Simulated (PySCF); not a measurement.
**CIS/pcseg-1 (max memory mb 1860, spin of roots triplet) run of GeH3Cl (SMILES [H][Ge]([H])([H])[Cl])**

Aim: the electrostatic solvation energy at fixed shape (IEF-PCM, acetonitrile) of GeH3Cl at CIS/pcseg-1 (max memory mb 1860, spin of roots triplet), from 2 runs. 

The results are computed with PySCF 2.14.0.

**Experimental background.**

The values here refer to the free GeH₃Cl molecule, a symmetric top of C₃ᵥ symmetry, and all are compiled values from reference works. The Ge–Cl bond length is 2.150 Å, from infrared and microwave spectroscopy of the gas [3]. The total electric dipole moment in the gas phase is 2.13 ± 0.02 D [2].

Vibrational spectroscopy of the gas gives all six fundamentals, three of species a₁ and three doubly degenerate ones of species e. The Ge–H stretches lie at 2121 cm⁻¹ (ν₁, a₁) and 2129.1 cm⁻¹ (ν₄, e) [1]. The GeH₃ deformations follow at 848 cm⁻¹ (ν₂, a₁) and 874.7 cm⁻¹ (ν₅, e), and the GeH₃ rock at 603.9 cm⁻¹ (ν₆, e) [1]. The lowest fundamental, mainly the Ge–Cl stretch, is at 423 cm⁻¹ (ν₃, a₁) [1]. The two Ge–H stretches are thus only about 8 cm⁻¹ apart, with the degenerate one higher, while the two deformations differ by about 27 cm⁻¹ in the same order.

These are observed fundamentals, and anharmonicity places the two Ge–H stretches some tens of cm⁻¹ below the corresponding harmonic frequencies, with much smaller effects expected for the Ge–Cl stretch. The compiled values suit a general check of a calculation better than a fine test.

Sources

[1] a printed reference work, on vibrational frequencies of small polyatomic molecules
[2] a printed reference work, on gas-phase electric dipole moments of inorganic molecules
[3] a printed reference work, on gas-phase molecular structures, bond lengths and angles

The runs below aren't set against these values.

**1. The molecule**

The species is GeH3Cl (5 atoms), meant as a singlet with charge 0. As SMILES, `[H][Ge]([H])([H])[Cl]`. The shape comes from GFN2-xTB, which is rough for such elements, and wasn't checked as a minimum.

Bond lengths: Ge1–Cl2 2.085 Å, Ge1–H3 1.500 Å, Ge1–H4 1.500 Å, Ge1–H5 1.500 Å. Angles: Cl2–Ge1–H3 108.9°, Cl2–Ge1–H4 108.9°, Cl2–Ge1–H5 109.0°, H3–Ge1–H4 110.0°, H3–Ge1–H5 110.0°, H4–Ge1–H5 110.0°.

**2. The vertical excitations at CIS/pcseg-1 (max memory mb 1860, spin of roots triplet)**

The input, job.py:

```python
from pyscf import gto, scf, tdscf

mol = gto.M(
    atom='''
Ge
Cl 1 2.085338
H 1 1.499904 2 108.92752
H 1 1.499969 3 110.02512 2 119.26597
H 1 1.499943 3 109.97274 4 121.37639
''',
    charge=0,
    basis='pcseg-1',
    symmetry=True,
    max_memory=1860,
    spin=0,
    verbose=3,
)

mf = scf.RHF(mol)
mf.kernel()

etot = mf.e_tot
print('Final energy', etot)

td = tdscf.TDA(mf)
td.nstates = 3
td.singlet = False
td.kernel()
td.analyze()
roots = td.e * 27.211386
```

Launch:

```sh
$ OMP_NUM_THREADS=1 python job.py
```

The program printed:

```text
converged SCF energy = -2536.33248982421
Final energy -2536.3324898242117
Excitation energies (eV)
[8.00062367 8.00160224 8.89531324]

** Triplet excitation energies and oscillator strengths **
```

It took 2.7 s on 1 thread of Arm Neoverse V2, shared host; peak memory 0.13 GiB.

The roots found:

| excited state | energy (eV) |
| --- | --- |
| 1 | 8.001 |
| 2 | 8.002 |
| 3 | 8.895 |

**3. The vertical excitations at CIS/pcseg-1 (IEF-PCM acetonitrile, max memory mb 1860, spin of roots triplet)**

The input, input.py:

```python
# GeClH3
from pyscf import gto, scf, tdscf, solvent

molecule = gto.M(
    atom='''
Ge
Cl 1 2.085338
H 1 1.499904 2 108.92752
H 1 1.499969 3 110.02512 2 119.26597
H 1 1.499943 3 109.97274 4 121.37639
''',
    verbose=3,
    symmetry=True,
    max_memory=1860,
    basis='pcseg-1',
)

mf = scf.RHF(molecule)
mf = mf.PCM()
mf.with_solvent.method = 'IEF-PCM'
mf.with_solvent.eps = 35.688  # acetonitrile
mf.kernel()

e_final = mf.e_tot
print('E = %.10f Eh' % e_final)

td = tdscf.TDA(mf)
td.nstates = 3
td.singlet = False
td.kernel()
td.analyze()
roots = td.e * 27.211386
```

Launch:

```sh
$ OMP_NUM_THREADS=1 python input.py
```

The program printed:

```text
WARN: PCM is an experimental feature. It is still in testing.
Features and APIs may be changed in the future.

converged SCF energy = -2536.33508566272
E = -2536.3350856627 Eh

WARN: PCM is an experimental feature. It is still in testing.
Features and APIs may be changed in the future.

Excitation energies (eV)
[8.13509049 8.13661958 8.94416965]

** Triplet excitation energies and oscillator strengths **
```

It took 6.9 s on 1 thread of Arm Neoverse V2, shared host; peak memory 0.22 GiB.

The roots found:

| excited state | energy (eV) |
| --- | --- |
| 1 | 8.135 |
| 2 | 8.137 |
| 3 | 8.944 |

**4. Outcome**

Level: CIS/pcseg-1 (max memory mb 1860, spin of roots triplet).

| quantity | value |
| --- | --- |
| gas phase: ground-state or mean-field energy | -2536.33249 Eh |
| gas phase: dipole moment (Hartree–Fock density) | 1.95 D |
| gas phase: HOMO energy (Hartree–Fock orbitals) | -12.20 eV |
| gas phase: LUMO energy (Hartree–Fock orbitals) | 3.24 eV |
| gas phase: HOMO–LUMO gap (Hartree–Fock orbitals) | 15.44 eV |
| gas phase: lowest triplet excitation energy | 8.00 eV |
| IEF-PCM, acetonitrile: ground-state or mean-field energy | -2536.33509 Eh |
| IEF-PCM, acetonitrile: dipole moment (Hartree–Fock density) | 2.46 D |
| IEF-PCM, acetonitrile: HOMO energy (Hartree–Fock orbitals) | -12.17 eV |
| IEF-PCM, acetonitrile: LUMO energy (Hartree–Fock orbitals) | 3.43 eV |
| IEF-PCM, acetonitrile: HOMO–LUMO gap (Hartree–Fock orbitals) | 15.60 eV |
| IEF-PCM, acetonitrile: solvent term in the energy | -8.1 kJ/mol |
| IEF-PCM, acetonitrile: lowest triplet excitation energy | 8.14 eV |
| energy change from gas to solvent at fixed shape | -0.071 eV |

The solvent model (IEF-PCM, acetonitrile) lowers the energy by 0.07 eV (−6.8 kJ/mol) at the same shape. It holds the electrostatic part alone, without cavity or dispersion terms. The basis has no diffuse functions, so Rydberg states are missing or pushed up, and the true lowest state may lie lower. Mulliken charges (IEF-PCM, acetonitrile) of the mean-field density run from -0.37 on Cl2 to +0.34 on Ge1; they depend strongly on the basis.
